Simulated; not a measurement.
**AsH3 (arsine) at 6 levels**

We compute a comparison of 6 runs (PBE0/STO-3G, UB3LYP/STO-3G, UPBE0/STO-3G, wB97M-V/STO-3G, RPA@PBE/STO-3G, BCCD(T)/STO-3G) of AsH3 (arsine). 

The results are computed with an electronic-structure code.

29 further runs of the same task are left out: 1 that didn't finish, 28 set aside as unsound or not needed.

**What is known from experiment.**

The values below, all compiled in reference works, refer to gaseous AsH₃ unless AsD₃ is named. The equilibrium As–H distance from microwave and infrared spectroscopy is 1.511 Å, with an equilibrium H–As–H angle of 92.1° [7]; this geometry is the direct counterpart of an optimised structure. Other compiled distances are 152 pm [6] and 1.5192 ± 0.002 Å, the latter being the lower end of a reported range [5]. Other values for the angle are 91.8° [8] and 91.6° [9]. A rotational constant of 3.723 cm⁻¹ is also listed [15], but it is an old value and lies below the usual B₀, near 3.75 cm⁻¹. The dipole moment is given as 0.22 D [13], which agrees with the usual value, and as 0.20 D [14], which is slightly low. The ⁷⁵As quadrupole coupling constant e²Qq is −160.1 ± 0.4 MHz in AsH₃ and −165.9 ± 0.4 MHz in AsD₃ [13]. Both are old values, and later work on AsH₃ gives a magnitude larger by roughly 2 to 3 MHz, well outside the quoted uncertainty.

The fundamentals of AsH₃ are listed as ν₁ = 2116, ν₂ = 905, ν₃ = 2123 and ν₄ = 1003 cm⁻¹ [13]. A second set, from infrared and Raman spectra of the gas, has ν₁ = 2122, ν₂ = 906 and ν₄ = 1005 cm⁻¹ [12]. For ν₁ the lower value is the closer to modern work, while both values of ν₄ are a few cm⁻¹ too high. For AsD₃ the fundamentals are ν₁ = 1523, ν₂ = 660, ν₃ = 1529 and ν₄ = 714 cm⁻¹ [13]. Anharmonicity matters most for the stretches: harmonic frequencies should lie above the observed ones by roughly 90 cm⁻¹ in AsH₃ and by about half as much in AsD₃. Ultraviolet photoelectron spectroscopy gives two sets of energies for ionisation from the 2a₁ orbital, which leaves the ion in its ²A₁ state. The adiabatic values are 9.89 ± 0.01 and 10.06 ± 0.03 eV, and the vertical ones 10.51 ± 0.01 and 10.58 ± 0.02 eV [11]. The adiabatic pair thus differs by 0.17 eV, far more than the stated uncertainties. For the ²E ion state the adiabatic and vertical energies are 11.9 ± 0.1 and 12.9 ± 0.1 eV [11]. The ultraviolet absorption of the neutral molecule has a maximum at 183 nm [10]. The enthalpy of formation from the elements at 298 K is 15.88 kcal/mol [1], also given as 15.9 kcal/mol [2]; at 0 K it is 17.70 kcal/mol [3]. The standard molar entropy at 298.15 K is 222.78 J/(mol K) [4]. The dissociation energy of the H₂As–H bond is listed as 319.2 kJ/mol [10], which is best read as a bond enthalpy near room temperature. A static well depth would be higher by roughly 20 kJ/mol, mainly because zero-point energy is lost when the bond breaks.

Sources

[1] a printed reference work, on standard thermochemical properties of inorganic compounds
[2] a printed reference work, on standard thermodynamic properties of elements and inorganic compounds
[3] a printed reference work, on standard thermochemical data for arsenic and barium compounds
[4] a printed reference work, on thermodynamic functions of common elements and compounds
[5] a printed reference work, on bonding and structure of organoarsenic and organoantimony compounds
[6] a printed reference work, on bonding and hybridisation in main-group hydrides
[7] a printed reference work, on gas-phase structures of small inorganic molecules
[8] a printed reference work, on bond lengths and angles of gas-phase molecules
[9] a printed reference work, on XH stretching frequencies of simple hydrides
[10] a printed reference work, on structure and properties of AH3 type molecules
[11] a printed reference work, on ultraviolet photoelectron ionization energies of small molecules
[12] a printed reference work, on spectroscopy and analysis of organoarsenic and related compounds
[13] a printed reference work, on properties of arsenic, antimony and bismuth trihydrides
[14] a printed reference work, on dipole moments and liquid properties of inorganic substances
[15] a printed reference work, on rotational constants and geometries of four-atomic molecules

This is context; the session makes no direct comparison.

### Step 1. Starting point

AsH3: 4 atoms, total charge 0, spin state singlet. SMILES: `[AsH3]`. The H4–As1 distance was set to 3.043 Å, away from the relaxed value. At this shape a bond of the SMILES string is far longer than usual.

Bond lengths: As1–H2 1.522 Å, As1–H3 1.522 Å. Angles: H2–As1–H3 92.0°.

### Step 2. The energy at PBE0/STO-3G (run 1)

File run.yaml:

```yaml
crystal:
  periodic: [false, false, false]
  atoms:
    - {symbol: As, position_ang: [-1.365484, 1.387688, 0.082494]}
    - {symbol: H, position_ang: [-0.799784, 1.530388, 1.487894]}
    - {symbol: H, position_ang: [-2.217684, 0.194588, 0.489594]}
    - {symbol: H, position_ang: [0.933900, -0.412500, -0.774500]}
basis:
  gaussian: {orbitals: STO-3G}
hamiltonian: {xc: pbe0}
accuracy: high
```

The run is started by

```bash
dft run run.yaml --threads 1 --pin off --max-ram 2610MiB --events-out events.jsonl --progress --plain --runs-dir runs
```

Log:

```text
Warning: RAYON_NUM_THREADS=1 ignored (pool sized by the plan → 1); use --threads N
Functional definition: PBE0
  name "PBE0"
  parameter a = 0.25
  parameter kappa = 0.804
  parameter beta = 0.06672455060314922
  exchange = (1 - a)*pbe_x(kappa = kappa, mu = beta*pi^2/3) + a*exact_x
  correlation = pbe_c(beta = beta)
256 factors; integrals over basis functions are off by at most 1.4e-8 eV
mean field evaluation 1: about -60185.4834 eV, gradient 1.9e1 eV
mean field evaluation 2: about -60179.0568 eV, gradient 1.8e1 eV
mean field evaluation 4: about -60182.6784 eV, gradient 1.9e1 eV
mean field evaluation 8: about -60189.7575 eV, gradient 7.3e-2 eV
mean field -60189.75756305 eV, -2211.9327923590 hartree, gradient 1.7e-8 eV, S^2 0.000000; 0 other end points of the search recorded, 0 dependent functions left out
reference -60189.75756436 eV, -2211.9327924071 hartree; 18, 18 occupied and 3, 3 virtual orbitals, 256 factors
Total energy: -60189.75756436 eV, -2211.9327924071 hartree
```

It took 0.62 s on 1 thread of Intel Xeon Platinum 8488C (Sapphire Rapids), shared host.

### Step 3. A single-point energy at UB3LYP/STO-3G (run 2)

File input.yaml:

```yaml
basis:
  gaussian:
    orbitals: STO-3G
crystal:
  periodic: [false, false, false]
  atoms:
    - {symbol: As, position_ang: [-1.365484, 1.387688, 0.082494]}
    - {symbol: H, position_ang: [-0.799784, 1.530388, 1.487894]}
    - {symbol: H, position_ang: [-2.217684, 0.194588, 0.489594]}
    - {symbol: H, position_ang: [0.933900, -0.412500, -0.774500]}
hamiltonian:
  xc: {name: B3LYP}
accuracy: high
magnetization:
  spin_polarized: true
  initial_magnetization: 0
```

The run is started by

```bash
dft run input.yaml --threads 1 --pin off --max-ram 2610MiB --events-out events.jsonl --progress --plain --runs-dir runs
```

Log:

```text
Warning: RAYON_NUM_THREADS=1 ignored (pool sized by the plan → 1); use --threads N
Functional definition: B3LYP
  name "B3LYP"
  parameter a0 = 0.2
  parameter ax = 0.72
  parameter ac = 0.81
  exchange = (1 - a0 - ax)*slater_x + ax*b88_x + a0*exact_x
  correlation = (1 - ac)*vwn_rpa_c + ac*lyp_c
256 factors; integrals over basis functions are off by at most 1.4e-8 eV
mean field evaluation 1: about -60190.6826 eV, gradient 1.4e1 eV
mean field evaluation 2: about -60184.2624 eV, gradient 1.4e1 eV
mean field evaluation 4: about -60187.7315 eV, gradient 1.3e1 eV
mean field evaluation 8: about -60195.8227 eV, gradient 4.7e-1 eV
mean field evaluation 16: about -60195.7999 eV, gradient 3.2e-4 eV
mean field evaluation 32: about -60196.9859 eV, gradient 1.2e-8 eV
mean field -60196.98589888 eV, -2212.1984288014 hartree, gradient 1.6e-8 eV, S^2 0.914939; 3 other end points of the search recorded, 0 dependent functions left out
reference -60196.98592476 eV, -2212.1984297523 hartree; 18, 18 occupied and 3, 3 virtual orbitals, 256 factors
Total energy: -60196.98592476 eV, -2212.1984297523 hartree
```

It took 2.2 s on 1 thread of Intel Xeon Platinum 8488C (Sapphire Rapids), shared host; peak memory 0.13 GiB.

Runs 3 to 5 aren't shown in full; the table further down has their settings and results.

### Step 4. The energy at BCCD(T)/STO-3G (run 6)

File job.yaml:

```yaml
crystal:
  periodic: [false, false, false]
  atoms:
    - {symbol: As, position_ang: [-1.365484, 1.387688, 0.082494]}
    - {symbol: H, position_ang: [-0.799784, 1.530388, 1.487894]}
    - {symbol: H, position_ang: [-2.217684, 0.194588, 0.489594]}
    - {symbol: H, position_ang: [0.933900, -0.412500, -0.774500]}
basis:
  gaussian: {orbitals: STO-3G}
accuracy: high
scf: {omitted_lower_state_checks: [cluster_reference, increment]}
correlation: {method: bccd_t, frozen_orbitals: {As: 9, H: 0}}
```

The run is started by

```bash
dft run job.yaml --threads 1 --pin off --max-ram 2610MiB --events-out events.jsonl --progress --plain --runs-dir runs
```

Log:

```text
Warning: RAYON_NUM_THREADS=1 ignored (pool sized by the plan → 1); use --threads N
Functional definition: HF
  name "HF"
  exchange = exact_x
  correlation = 0
these checks for a lower state are left out or cut short: cluster_reference, increment
256 factors; integrals over basis functions are off by at most 1.4e-8 eV
mean field evaluation 1: about -60154.6440 eV, gradient 1.2e1 eV
mean field evaluation 2: about -60154.6511 eV, gradient 1.2e1 eV
mean field evaluation 4: about -60156.8014 eV, gradient 1.8e0 eV
mean field evaluation 8: about -60156.8280 eV, gradient 6.7e-3 eV
mean field -60156.82796861 eV, -2210.7226520839 hartree, gradient 1.9e-8 eV, S^2 0.000000; 0 other end points of the search recorded, 0 dependent functions left out; unrestricted orbitals would lower it
9 core orbitals not correlated: weight in the atoms' cores, before any rotation towards them, 1.000 or more for the frozen orbitals, at most 0.000 for the correlated occupied ones
reference -60156.82796861 eV, -2210.7226520839 hartree; 9, 9 occupied and 3, 3 virtual orbitals, 256 factors
second order -3.29441894 eV of doubles, -0.00000000 eV of singles
cycle   1  -2.70060484 eV  change    -1.1e0 eV  update   1.5e-1
cycle   2  -3.51625489 eV  change   -8.2e-1 eV  update   1.2e-1
cycle   3  -4.10634205 eV  change   -5.9e-1 eV  update   9.2e-2
cycle   4  -4.52826753 eV  change   -4.2e-1 eV  update   6.9e-2
cycle   5  -4.82564979 eV  change   -3.0e-1 eV  update   5.0e-2
cycle   6  -5.53302483 eV  change   -7.1e-1 eV  update   3.6e-2
cycle   7  -5.34541628 eV  change    1.9e-1 eV  update   6.1e-3
cycle   8  -5.40102412 eV  change   -5.6e-2 eV  update   8.2e-3
cycle   9  -5.52603298 eV  change   -1.3e-1 eV  update   4.9e-3
cycle  10  -5.46107776 eV  change    6.5e-2 eV  update   3.0e-3
cycle  11  -5.46553446 eV  change   -4.5e-3 eV  update   1.2e-3
cycle  12  -5.47586909 eV  change   -1.0e-2 eV  update   9.0e-4
cycle  13  -5.47801078 eV  change   -2.1e-3 eV  update   2.3e-4
cycle  14  -5.47907030 eV  change   -1.1e-3 eV  update   8.6e-5
cycle  15  -5.47923720 eV  change   -1.7e-4 eV  update   1.4e-5
cycle  16  -5.47931307 eV  change   -7.6e-5 eV  update   3.9e-6
cycle  17  -5.47928025 eV  change    3.3e-5 eV  update   2.2e-6
cycle  18  -5.47928247 eV  change   -2.2e-6 eV  update   2.8e-7
cycle  19  -5.47927858 eV  change    3.9e-6 eV  update   1.8e-7
cycle  20  -5.47927976 eV  change   -1.2e-6 eV  update   1.1e-7
cycle  21  -5.47927937 eV  change    3.9e-7 eV  update   6.1e-8
cycle  22  -5.47927879 eV  change    5.7e-7 eV  update   3.6e-8
cycle  23  -5.47927875 eV  change    4.2e-8 eV  update   6.2e-9
cycle  24  -5.47927873 eV  change    1.9e-8 eV  update   2.7e-9
cycle  25  -5.47927873 eV  change    6.4e-9 eV  update   1.2e-9
cycle  26  -5.47927873 eV  change   -6.7e-9 eV  update  5.4e-10
cycle  27  -5.47927873 eV  change  -8.9e-10 eV  update  2.2e-10
perturbative correction -0.00478866 eV, -0.0001759800 hartree
WARN: these amplitudes may be one of several solutions (largest doubles amplitude 0.74, level shift 10.23 eV)
Total energy: -60162.31203600 eV, -2210.9241878433 hartree
Checks for a lower state left out: cluster_reference, increment
```

It took 0.2 s on 1 thread of Intel Xeon Platinum 8488C (Sapphire Rapids), shared host.

### Step 5. The series

```csv
run,level,frozen core orbitals,energy (Eh),wall time
1,PBE0/STO-3G,–,-2211.932792,0.62 s
2,UB3LYP/STO-3G,–,-2212.198430,2.2 s
3,UPBE0/STO-3G,–,-2211.988419,2.1 s
4,wB97M-V/STO-3G,–,-2212.204700,5.1 s
5,RPA@PBE/STO-3G,9,-2210.916856,0.97 s
6,BCCD(T)/STO-3G,9,-2210.924188,0.2 s
```

### Step 6. Outcome

| quantity | value |
| --- | --- |
| run 6: total energy | -2210.92419 Eh |
| run 6: correlation energy (9 core orbitals frozen) | -201.5 mEh |
| run 6: (T) correction | -0.18 mEh |

What this shows: Totals of different functionals can't be ranked against each other. In runs 5, 6 the log says that unrestricted orbitals would lower the reference, so the values rest on an unstable closed-shell determinant (other closed-shell runs at this shape may share the fault). In runs 1, 2, 3, 4, 5, 6 the basis is minimal, so the values are rough. In runs 1, 4, 5 a closed-shell determinant meets a far-stretched bond, which it describes badly. Spin contamination of the reference: run 3 ⟨S²⟩ = 0.95, run 2 ⟨S²⟩ = 0.91. Where it is this large, the reference is a mixture of spin states, and values that rest on it are in doubt. All runs together took 11 s, the longest 5.1 s.
